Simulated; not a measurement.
# One shape, several levels: S2O (SMILES O=S=S)

We compute a comparison of 6 runs (UHF/STO-3G, BHLYP/STO-3G, PBE0/STO-3G, UMP2/STO-3G, UCCSD(T)/STO-3G, FCI/STO-3G) of S2O. 

Program for the calculation: unnamed code.

53 further runs of the same task are left out: 20 that didn't finish, 33 set aside as unsound or not needed.

**What is known from experiment.**

The species is the bent gas-phase molecule with the atom order S–S–O; all the values are compiled ones from reference works. Its geometry comes from infrared and microwave spectroscopy and is given under several definitions of structure, which treat zero-point vibration differently and so need not coincide. The S–O distance is 1.45621 ± 0.00013 Å as the equilibrium value r_e, 1.4554 ± 0.0003 Å in the mass-dependent structure r_m^ρ, 1.4586 ± 0.0019 Å in the substitution structure r_s and 1.457 ± 0.015 Å in the effective structure r_0 [4]. These span about 0.003 Å, and the gap of 0.0008 Å between r_e and r_m^ρ exceeds their combined uncertainties. For comparison with a computed energy minimum, r_e is the appropriate S–O distance, since the other three are not defined at the minimum. The S–S distance is 1.8840 ± 0.0002 Å (r_m^ρ), 1.8852 ± 0.0022 Å (r_s) and 1.887 ± 0.012 Å (r_0) [4], three values that agree within their uncertainties. Of these, r_m^ρ is designed to approximate the equilibrium distance most closely, but the S–O results show that it can depart from r_e by more than its quoted error. The S–S–O angle depends little on the definition: it is 117.876 ± 0.004° at equilibrium, 117.89 ± 0.01° for r_m^ρ, 117.91 ± 0.17° for r_s and 118.01 ± 0.43° for r_0 [4], while another compilation gives an r_0 angle of 118° [3].

The rotational constants from rotational spectroscopy, in the A-reduction, are A = 41915.44 MHz, B = 5059.1 MHz and C = 4507.16 MHz [6]. A second compilation lists A₀ = 1.398 cm⁻¹, B₀ = 0.169 cm⁻¹ and C₀ = 0.150 cm⁻¹ for the ground vibrational level [3], and the two sets agree after conversion of units, to the digits given. With B and C close together and A much larger, the molecule is a near-prolate asymmetric top. The total electric dipole moment is 1.47 D [5]. The first ionisation energy of the SSO isomer is 10.584 ± 0.005 eV [2]. The enthalpy of formation of the ideal gas from the elements at 0 K is −12.75 ± 0.25 kcal/mol [1]. This enthalpy includes the molecule's zero-point energy, roughly 3 kcal/mol, which has to be added to a static electronic energy, with the corresponding terms for the elements, before the two are compared.

Sources

[1] a printed reference work, on enthalpies of formation of small gas molecules
[2] a printed reference work, on ionisation energies of gas-phase atoms and small molecules
[3] a printed reference work, on rotational constants and geometry of small molecules
[4] a printed reference work, on Structures of small inorganic molecules from spectroscopy
[5] a printed reference work, on electric dipole moments of small molecules
[6] a printed reference work, on rotational and centrifugal distortion constants of asymmetric rotors

The runs below aren't set against these values.

## 1. Starting point

The species is S2O (3 atoms), meant as a singlet with charge 0. As SMILES, `O=S=S`. The S3–S2 distance was set to 2.387 Å, away from the relaxed value.

Bond lengths: O1–S2 1.448 Å, S2–S3 2.387 Å. Angles: O1–S2–S3 114.6°.

## 2. The energy at UHF/STO-3G (run 1)

File job.yaml:

```yaml
crystal:
  periodic: [false, false, false]
  atoms:
    - {symbol: O, position_ang: [0.818965, 1.389180, 0.683561]}
    - {symbol: S, position_ang: [0.947065, -0.016800, 0.359741]}
    - {symbol: S, position_ang: [-0.990830, -0.985060, -0.642420]}
basis:
  gaussian:
    orbitals: STO-3G
magnetization:
  spin_polarized: true
hamiltonian:
  xc: hf
accuracy: high
```

Started as:

```sh
$ dft run job.yaml --threads 1 --pin off --max-ram 2610MiB --events-out events.jsonl --progress --plain --runs-dir runs
```

The log of the run:

```text
Warning: RAYON_NUM_THREADS=1 ignored (pool sized by the plan → 1); use --threads N
Functional definition: HF
  name "HF"
  exchange = exact_x
  correlation = 0
398 factors; integrals over basis functions are off by at most 2.5e-8 eV
mean field evaluation 1: about -23391.3371 eV, gradient 2.6e1 eV
mean field evaluation 2: about -23391.3924 eV, gradient 2.6e1 eV
mean field evaluation 4: about -23396.8069 eV, gradient 2.2e1 eV
mean field evaluation 8: about -23400.6007 eV, gradient 1.8e0 eV
mean field evaluation 16: about -23400.7874 eV, gradient 1.8e-4 eV
mean field evaluation 32: about -23400.7874 eV, gradient 2.0e-8 eV
mean field evaluation 64: about -23400.7011 eV, gradient 1.4e0 eV
mean field evaluation 96: about -23402.2625 eV, gradient 4.0e0 eV
mean field evaluation 128: about -23403.7685 eV, gradient 1.2e0 eV
mean field evaluation 160: about -23403.3010 eV, gradient 6.3e-1 eV
mean field evaluation 192: about -23402.9274 eV, gradient 3.6e0 eV
mean field evaluation 224: about -23400.5768 eV, gradient 1.0e1 eV
mean field evaluation 256: about -23400.1181 eV, gradient 1.7e0 eV
mean field evaluation 288: about -23400.8317 eV, gradient 4.2e0 eV
mean field evaluation 320: about -23400.7874 eV, gradient 3.8e-4 eV
mean field evaluation 352: about -23394.9185 eV, gradient 1.2e1 eV
mean field -23404.05398325 eV, -860.0831200468 hartree, gradient 2.6e-8 eV, S^2 1.501007; 11 other end points of the search recorded, 0 dependent functions left out
reference -23404.05398325 eV, -860.0831200468 hartree; 20, 20 occupied and 3, 3 virtual orbitals, 398 factors
Total energy: -23404.05398325 eV, -860.0831200468 hartree
```

Run time: 1.1 s. Hardware: 1 thread of Arm Neoverse V1, shared host.

## 3. A single-point energy at BHLYP/STO-3G (run 2)

File run.yaml:

```yaml
basis:
  gaussian:
    orbitals: STO-3G
crystal:
  periodic: [false, false, false]
  atoms:
    - symbol: O
      position_ang: [0.818965, 1.389180, 0.683561]
    - symbol: S
      position_ang: [0.947065, -0.016800, 0.359741]
    - symbol: S
      position_ang: [-0.990830, -0.985060, -0.642420]
hamiltonian:
  xc: {name: BHLYP}
accuracy: high
```

Started as:

```sh
$ dft run run.yaml --threads 1 --pin off --max-ram 2610MiB --events-out events.jsonl --progress --plain --runs-dir runs
```

The log of the run:

```text
Warning: RAYON_NUM_THREADS=1 ignored (pool sized by the plan → 1); use --threads N
Functional definition: BHLYP
  name "BHLYP"
  parameter a = 0.5
  exchange = (1 - a)*b88_x + a*exact_x
  correlation = lyp_c
398 factors; integrals over basis functions are off by at most 2.5e-8 eV
mean field evaluation 1: about -23433.4762 eV, gradient 4.1e1 eV
mean field evaluation 2: about -23399.1174 eV, gradient 8.9e1 eV
mean field evaluation 4: about -23439.6609 eV, gradient 2.8e1 eV
mean field evaluation 8: about -23442.9527 eV, gradient 1.0e0 eV
mean field evaluation 16: about -23442.9908 eV, gradient 5.5e-5 eV
mean field -23442.99078586 eV, -861.5140211505 hartree, gradient 6.0e-9 eV, S^2 0.000000; 1 other end points of the search recorded, 0 dependent functions left out
reference -23442.99080141 eV, -861.5140217219 hartree; 20, 20 occupied and 3, 3 virtual orbitals, 398 factors
Total energy: -23442.99080141 eV, -861.5140217219 hartree
```

Run time: 1.2 s. Hardware: 1 thread of Arm Neoverse V1, shared host; peak memory 0.091 GiB.

Runs 3 to 5 aren't shown in full; the table further down has their settings and results.

## 4. The energy at FCI/STO-3G (run 6)

File input.yaml:

```yaml
crystal:
  periodic: [false, false, false]
  atoms:
    - {symbol: O, position_ang: [0.818965, 1.389180, 0.683561]}
    - {symbol: S, position_ang: [0.947065, -0.016800, 0.359741]}
    - {symbol: S, position_ang: [-0.990830, -0.985060, -0.642420]}
basis:
  gaussian:
    orbitals: STO-3G
correlation:
  method: fci
  frozen_orbitals: {O: 1, S: 5}
accuracy: high
```

Started as:

```sh
$ dft run input.yaml --threads 1 --pin off --max-ram 2610MiB --events-out events.jsonl --progress --plain --runs-dir runs
```

The log of the run:

```text
Warning: RAYON_NUM_THREADS=1 ignored (pool sized by the plan → 1); use --threads N
[... 4 set-up lines as earlier in the session ...]
398 factors; integrals over basis functions are off by at most 2.5e-8 eV
mean field evaluation 1: about -23391.3371 eV, gradient 3.7e1 eV
mean field evaluation 2: about -23391.3924 eV, gradient 3.7e1 eV
mean field evaluation 4: about -23396.8069 eV, gradient 3.1e1 eV
mean field evaluation 8: about -23400.6000 eV, gradient 2.6e0 eV
mean field evaluation 16: about -23400.7874 eV, gradient 2.6e-4 eV
mean field evaluation 32: about -23397.2511 eV, gradient 1.9e1 eV
mean field evaluation 64: about -23399.1645 eV, gradient 2.5e-8 eV
mean field evaluation 96: about -23398.9894 eV, gradient 3.5e0 eV
mean field evaluation 128: about -23400.5343 eV, gradient 2.4e0 eV
mean field -23400.78737078 eV, -859.9630742527 hartree, gradient 1.5e-8 eV, S^2 0.000000; 11 other end points of the search recorded, 0 dependent functions left out; unrestricted orbitals would lower it
determinant -23400.78737078 eV, -859.9630742527 hartree, with singles and doubles -23405.33914303 eV, -860.1303487976 hartree
determinant -23399.36198133 eV, -859.9106921568 hartree, with singles and doubles -23403.12393891 eV, -860.0489415477 hartree
determinant -23399.16449307 eV, -859.9034345968 hartree, with singles and doubles -23402.63668338 eV, -860.0310352372 hartree
unrestricted determinant -23404.05398324 eV, -860.0831200465 hartree, S^2 1.5011
11 core orbitals not correlated: weight in the atoms' cores, before any rotation towards them, 1.000 or more for the frozen orbitals, at most 0.000 for the correlated occupied ones
reference -23400.78737078 eV, -859.9630742527 hartree; 9, 9 occupied and 3, 3 virtual orbitals, 398 factors
state -23406.89389371 eV, -860.1874848312 hartree
Total energy: -23406.89389371 eV, -860.1874848312 hartree
```

Wall time 1.4 s (1 thread of Arm Neoverse V1, shared host).

## 5. Overview of the runs

```tsv
run	level	frozen core orbitals	energy (Eh)	wall time
1	UHF/STO-3G	–	-860.083120	1.1 s
2	BHLYP/STO-3G	–	-861.514022	1.2 s
3	PBE0/STO-3G	–	-861.236080	1.1 s
4	UMP2/STO-3G	11	-860.138071	1.3 s
5	UCCSD(T)/STO-3G	11	-860.178961	1.8 s
6	FCI/STO-3G	11	-860.187485	1.4 s
```

## 6. Summary of results

```
                                           quantity          value
                                run 6: total energy  -860.18748 Eh
run 6: correlation energy (11 core orbitals frozen)     -224.4 mEh
```

**Reading.** Against full CI in this basis: UHF +104.4 mEh; UMP2 +49.4 mEh; UCCSD(T) +8.5 mEh. Totals of different functionals can't be ranked against each other. In runs 1, 2, 3, 4, 5, 6 the basis is minimal, so the values are rough. Spin contamination of the reference: run 1 ⟨S²⟩ = 1.50, run 4 ⟨S²⟩ = 1.50, run 5 ⟨S²⟩ = 1.50. Where it is this large, the reference is a mixture of spin states, and values that rest on it are in doubt. All runs together took 7.9 s, the longest 1.8 s.
